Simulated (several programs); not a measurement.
**CaSe (rocksalt) from semi-empirical methods to plane-wave DFT**

Measured values to be reproduced:
- volume: 25.99 Å³ an atom (from the lattice constants; cubic cell edge; a printed reference work on rock salt and fluorite crystal structures)

CaSe in the rocksalt structure, relaxed with r2SCAN in the unnamed code, was computed with several methods. It is cubic, Fm-3m (No. 225); conventional cell a = 5.935 Å, 26.13 Å³ an atom. Ca is surrounded by 6 Se at 2.97 Å; Se is surrounded by 6 Ca at 2.97 Å. Calculated for a static, non-magnetic cell.

```cif
data_structure
_symmetry_space_group_name_H-M 'Fm-3m'
_symmetry_Int_Tables_number 225
_cell_length_a 5.9351
_cell_length_b 5.9351
_cell_length_c 5.9351
_cell_angle_alpha 90.000
_cell_angle_beta 90.000
_cell_angle_gamma 90.000
_cell_volume 209.06
loop_
_atom_site_label
_atom_site_type_symbol
_atom_site_symmetry_multiplicity
_atom_site_Wyckoff_symbol
_atom_site_fract_x
_atom_site_fract_y
_atom_site_fract_z
_atom_site_occupancy
Ca1 Ca 4 a 0.00000 0.00000 0.00000 1
Se1 Se 4 b 0.50000 0.00000 0.00000 1
```

Gaps and times are for a single point on this cell; volume and bulk modulus come from each method's own relaxation or energy curve at fixed shape. Times are rough, from shared hosts (Arm Neoverse V1; NVIDIA H100 80GB HBM3). A dagger marks a closed or tiny gap in a crystal that DFT finds insulating: a failure of the method or a wrong SCF state. The energy curve of GFN2-xTB (tblite) is jagged, so its SCF state, and with it the gap, is in doubt. PM6 (MOPAC), PM7 (MOPAC), GFN1-xTB (tblite), GFN2-xTB (tblite) treat a cluster of cells at its zone centre, which samples few k points: where these miss a band edge, the gap comes out too large for that reason alone. Gaps from k meshes are read at a limited set of points (mesh, symmetry points, PBE's band edges), so each method's own least gap may be somewhat smaller. xTB and the PM methods were fitted mostly to molecules, and can miss a solid's gap by electronvolts. Minimal bases can be far off for gaps. Times of the plane-wave ladder aren't listed, since it ran on unlike processors and cards. GLLB-SC's gap includes the derivative discontinuity. G0W0 is at finite bands, cutoff and mesh. d marks a direct gap, i an indirect one (no mark: not told apart), a dash a value that wasn't computed or didn't pass its checks.

```
                               method              kind  gap (eV)  own volume (Å³/atom)  bulk modulus (GPa)  atoms computed  processor time
 light PBE (260 eV and a coarse mesh)  light plane-wave    2.09 i                     –                   –               2          0.79 s
                          PM6 (MOPAC)    semi-empirical      0.97                     –                   –         cluster               –
                          PM7 (MOPAC)    semi-empirical     0.00†                     –                   –         cluster               –
                                  PBE         semilocal    2.06 i                 26.46                  48               2               –
                               r2SCAN         semilocal    2.52 i                 26.13                  52               2               –
                    GFN1-xTB (tblite)     tight binding     0.00†                     –                   –         cluster               –
                       PBE/SZV (CP2K)       small basis    2.21 d                     –                   –               2               –
                    GFN2-xTB (tblite)     tight binding      2.06                     –                   –         cluster               –
                       GLLB-SC (GPAW)   model potential      4.13                     –                   –               2               –
               PBE/single zeta (GPAW)       small basis    2.51 i                     –                   –               2               –
                      PBE/DZVP (CP2K)       small basis    2.09 i                 26.81                  48               2               –
G0W0@r2SCAN (180 eV screening cutoff)         many-body      3.98                     –                   –               2               –
   G0W0@PBE (260 eV screening cutoff)         many-body      3.81                     –                   –               2               –
```

Against r2SCAN (2.52 eV) and with closed or daggered gaps left aside, the nearest gap at the points sampled is that of PBE/single zeta (GPAW) (-0.01 eV) and the farthest that of GLLB-SC (GPAW) (+1.61 eV). r2SCAN is only a yardstick of convenience: semilocal gaps usually lie below measured ones, which GLLB-SC and hybrids aim to mend.

Volumes against r2SCAN's: PBE +1.2 %, PBE/DZVP (CP2K) +2.6 %.

Comparison with experiment:
- Volume, measured 25.99 Å³ an atom: PBE +1.8 %, r2SCAN +0.6 %, PBE/DZVP (CP2K) +3.2 %.
The calculations are for a static lattice; samples hold vibrations, temperature and, in optical gaps, excitons. A measured value is shown where most reports agree with it, and only for the quantities listed.

Spin-orbit coupling is left out.
